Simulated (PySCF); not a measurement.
**NEVPT2(8,8)/STO-3G run of SiH4 (SMILES [H][Si]([H])([H])[H])**

Aim: the energy change on altering one bond length of SiH4 at NEVPT2(8,8)/STO-3G, from 2 runs. Input form: a Python script.

The calculation is run with PySCF 2.14.0.

13 further runs of the same task are left out: 1 that didn't finish, 12 set aside as unsound or not needed.

**What is known from experiment.**

All values here are for the gas-phase molecule and come from reference works, so they suit general comparison rather than fine tests. The Si–H bond length is given as 1.480 ± 0.005 Å [3], with 1.479 Å [1] and 1.481 Å [2] beside it.

The vibrational fundamentals include the symmetric stretch ν₁ (a₁) at 2187.0 cm⁻¹, the antisymmetric stretch ν₃ (t₂) at 2190.6 cm⁻¹ and the bend ν₄ (t₂) at 914.2 cm⁻¹ [7]. Anharmonicity puts the observed stretches roughly 80 cm⁻¹ below harmonic frequencies, far more than the gap between the two.

The standard enthalpy of formation of the gas is 34.3 kJ/mol [4]; another compilation gives 8.2 kcal/mol at 298.15 K [6], which is the same value within rounding. Relative to a static reaction energy from solid silicon and H₂, zero-point motion raises the enthalpy by about 20 kJ/mol, and thermal terms at room temperature lower it by about 10 kJ/mol.

The first ionisation energy is 11.00 ± 0.02 eV [10]. This corresponds to the adiabatic threshold; vertical ionisation lies more than 1 eV higher, because the cation distorts strongly from the tetrahedral shape.

For the Si 2p core level, Rydberg series limits in soft X-ray absorption lie at 107.2 eV (2p₃/₂) and 107.8 eV (2p₁/₂) [9]. The difference of 0.6 eV is the spin-orbit splitting. Photoelectron spectroscopy gives a Si 2p binding energy of 107.1 eV [12], slightly below both limits.

Gas-kinetic measurements give Arrhenius activation energies for hydrogen abstraction. For attack by CF₃ they are 4.9 kcal/mol with SiH₄ and 6.0 kcal/mol with SiD₄; for CH₃ they are 6.9 and 8.2 kcal/mol [8]. Deuteration thus raises the activation energy by 1.1 and 1.3 kcal/mol, in the direction expected from the lower zero-point energy of the Si–D bond. These are fitted rate parameters, not classical barrier heights.

The remaining values are less secure. The bend ν₂ (e) is listed at 974.6 cm⁻¹ [7], a little above the usual value of about 970 cm⁻¹. Stretching frequencies of 2180 cm⁻¹ (symmetric) and 2183 cm⁻¹ (antisymmetric) [1] are old and several cm⁻¹ too low. A formation enthalpy of 30.54 kJ/mol [5] is likewise an older figure, below the now usual 34 kJ/mol. The average dipole polarizability of 5.44 × 10⁻²⁴ cm³ [11] is unusually high, the usual value being about 4.8 × 10⁻²⁴ cm³.

Sources

[1] a printed reference work, on XH stretching frequencies of simple hydrides
[2] a printed reference work, on equilibrium geometries of small hydride molecules
[3] a printed reference work, on bond lengths and angles of inorganic molecules
[4] a printed reference work, on standard thermodynamic data of inorganic substances
[5] a printed reference work, on standard thermochemical data of inorganic and organic substances
[6] a printed reference work, on standard thermochemical properties of inorganic compounds
[7] a printed reference work, on vibrational frequencies of small polyatomic molecules
[8] a printed reference work, on gas-phase hydrogen abstraction by radicals from silanes
[9] a printed reference work, on synchrotron absorption and photoionization spectroscopy of molecules
[10] a printed reference work, on ionisation energies of gas-phase atoms and small molecules
[11] a printed reference work, on average electric dipole polarizabilities of molecules
[12] a printed reference work, on core-level binding energies from photoelectron spectroscopy

This is context; the session makes no direct comparison.

**1. The structure to begin with**

SiH4: 5 atoms, total charge 0, spin state singlet. As SMILES, `[H][Si]([H])([H])[H]`. The shape is that of a GFN2-xTB optimisation.

Bond lengths: Si1–H2 1.461 Å, Si1–H3 1.461 Å, Si1–H4 1.461 Å, Si1–H5 1.461 Å. Angles: H2–Si1–H3 109.5°, H2–Si1–H4 109.5°, H2–Si1–H5 109.5°, H3–Si1–H4 109.5°, H3–Si1–H5 109.5°, H4–Si1–H5 109.5°.

**2. The energy at NEVPT2(8,8)/STO-3G**

run.py reads:

```python
import numpy
from pyscf import gto, scf, mp, mcscf, mrpt

mol = gto.M(
    atom=[
    ('Si', (0.000060, -0.000040, 0.000090)),
    ('H', (0.011300, -0.019430, 1.460880)),
    ('H', (1.373450, 0.011260, -0.497760)),
    ('H', (-0.696580, 1.196700, -0.465720)),
    ('H', (-0.688230, -1.188490, -0.497490)),
],
    verbose=3,
    charge=0,
    max_memory=1860,
    basis='sto-3g',
    spin=0,
)

mf = mol.RHF()
mf.conv_tol = 1e-10
mf.kernel()
if not mf.converged:
    mf = mf.newton().run(mf.mo_coeff, mf.mo_occ)

pt = mp.MP2(scf.addons.convert_to_uhf(mf)).run()
noons, natorbs = mcscf.addons.make_natural_orbitals(pt)
print('natural occupations', numpy.round(noons[:40], 4))
cas = mcscf.CASSCF(mf, 8, 8)
cas.fix_spin_(ss=0.0)
cas.natorb = True
cas.kernel(natorbs)
e_pt2 = mrpt.NEVPT(cas).kernel()
e_final = cas.e_tot + e_pt2
print('E = %.10f Eh' % e_final)
```

Started as:

```console
$ OMP_NUM_THREADS=1 python run.py
```

What it wrote:

```text
converged SCF energy = -287.913984027032
E(UMP2) = -287.962522188028  E_corr = -0.0485381609963162
E(SCS-UMP2) = -287.970853526037  E_corr = -0.0568694990052612
natural occupations [2.     1.9999 1.9998 1.9998 1.9998 1.9928 1.9877 1.9877 1.9877 0.014
 0.0103 0.0103 0.0103]
CASSCF energy = -287.982532682413
CASCI E = -287.982532682413  E(CI) = -13.1388967257693  S^2 = 0.0000000
Sr    (-1)',   E = -0.00000000000000
Si    (+1)',   E = -0.00064842420123
Sijrs (0)  ,   E = 0.00000000000000
Sijr  (+1) ,   E = -0.00000000000000
Srsi  (-1) ,   E = -0.00000000000000
Srs   (-2) ,   E = 0.00000000000000
Sij   (+2) ,   E = -0.00233277926513
Sir   (0)' ,   E = -0.00000000000000
Nevpt2 Energy = -0.002981203466366
E = -287.9855138859 Eh
```

Run time: 2.4 s. Hardware: 1 thread of Arm Neoverse V1, shared host; peak memory 0.13 GiB.

**3. The distorted shape at the same level**

geometry.xyz reads:

```xyz
5

Si    -1.098660    -0.009080     0.398373
H     -1.087420    -0.028470     1.859163
H      1.373450     0.011260    -0.497760
H     -1.795300     1.187660    -0.067437
H     -1.786950    -1.197530    -0.099207
```

input.py reads:

```python
import numpy
from pyscf import gto, scf, mp, mcscf, mrpt

molecule = gto.Mole()
molecule.atom = 'geometry.xyz'
molecule.verbose = 3
molecule.charge = 0
molecule.basis = 'sto-3g'
molecule.max_memory = 1860
molecule.build()

mf = molecule.RHF()
mf.conv_tol = 1e-10
mf.kernel()
if not mf.converged:
    mf = mf.newton().run(mf.mo_coeff, mf.mo_occ)

pt = mp.MP2(scf.addons.convert_to_uhf(mf)).run()
noons, natorbs = mcscf.addons.make_natural_orbitals(pt)
print('natural occupations', numpy.round(noons[:40], 4))
cas = mcscf.CASSCF(mf, 8, 8)
cas.fix_spin_(ss=0.0)
cas.natorb = True
cas.kernel(natorbs)
e_pt2 = mrpt.NEVPT(cas).kernel()
e_tot = cas.e_tot + e_pt2
print('Final energy', e_tot)
```

Started as:

```console
$ OMP_NUM_THREADS=1 python input.py
```

What it wrote:

```text
converged SCF energy = -287.66930517117
E(UMP2) = -287.761807870796  E_corr = -0.0925026996265113
E(SCS-UMP2) = -287.777972717791  E_corr = -0.108667546621327
natural occupations [2.     1.9999 1.9998 1.9998 1.9998 1.9914 1.9861 1.9861 1.8605 0.1408
 0.013  0.0114 0.0114]
CASSCF energy = -287.823947734913
CASCI E = -287.823947734913  E(CI) = -12.1302939189611  S^2 = 0.0000000
Sr    (-1)',   E = -0.00000000000000
Si    (+1)',   E = -0.00053622840070
Sijrs (0)  ,   E = 0.00000000000000
Sijr  (+1) ,   E = -0.00000000000000
Srsi  (-1) ,   E = -0.00000000000000
Srs   (-2) ,   E = 0.00000000000000
Sij   (+2) ,   E = -0.00209295541171
Sir   (0)' ,   E = -0.00000000000000
Nevpt2 Energy = -0.002629183812416
Final energy -287.82657691872544
```

Wall time 2.2 s (1 thread of Arm Neoverse V1, shared host); peak memory 0.13 GiB.

**4. Summary of results**

At NEVPT2(8,8)/STO-3G:

```
                                                          quantity          value
                                         first shape: total energy  -287.98551 Eh
                 first shape: dipole moment (Hartree–Fock density)         0.00 D
                  first shape: HOMO energy (Hartree–Fock orbitals)      -11.59 eV
                  first shape: LUMO energy (Hartree–Fock orbitals)       14.68 eV
                first shape: HOMO–LUMO gap (Hartree–Fock orbitals)       26.27 eV
                                     distorted shape: total energy  -287.82658 Eh
             distorted shape: dipole moment (Hartree–Fock density)         1.27 D
              distorted shape: HOMO energy (Hartree–Fock orbitals)       -5.92 eV
              distorted shape: LUMO energy (Hartree–Fock orbitals)        4.15 eV
            distorted shape: HOMO–LUMO gap (Hartree–Fock orbitals)       10.07 eV
energy change with the Si1–H3 bond stretched from 1.461 to 2.630 Å       4.325 eV
```

In words: With the Si1–H3 bond stretched from 1.461 to 2.630 Å the energy rises by 4.32 eV (417 kJ/mol). The first shape isn't relaxed at this level, so the change isn't measured from a minimum. The minimal basis adds a large error of its own.
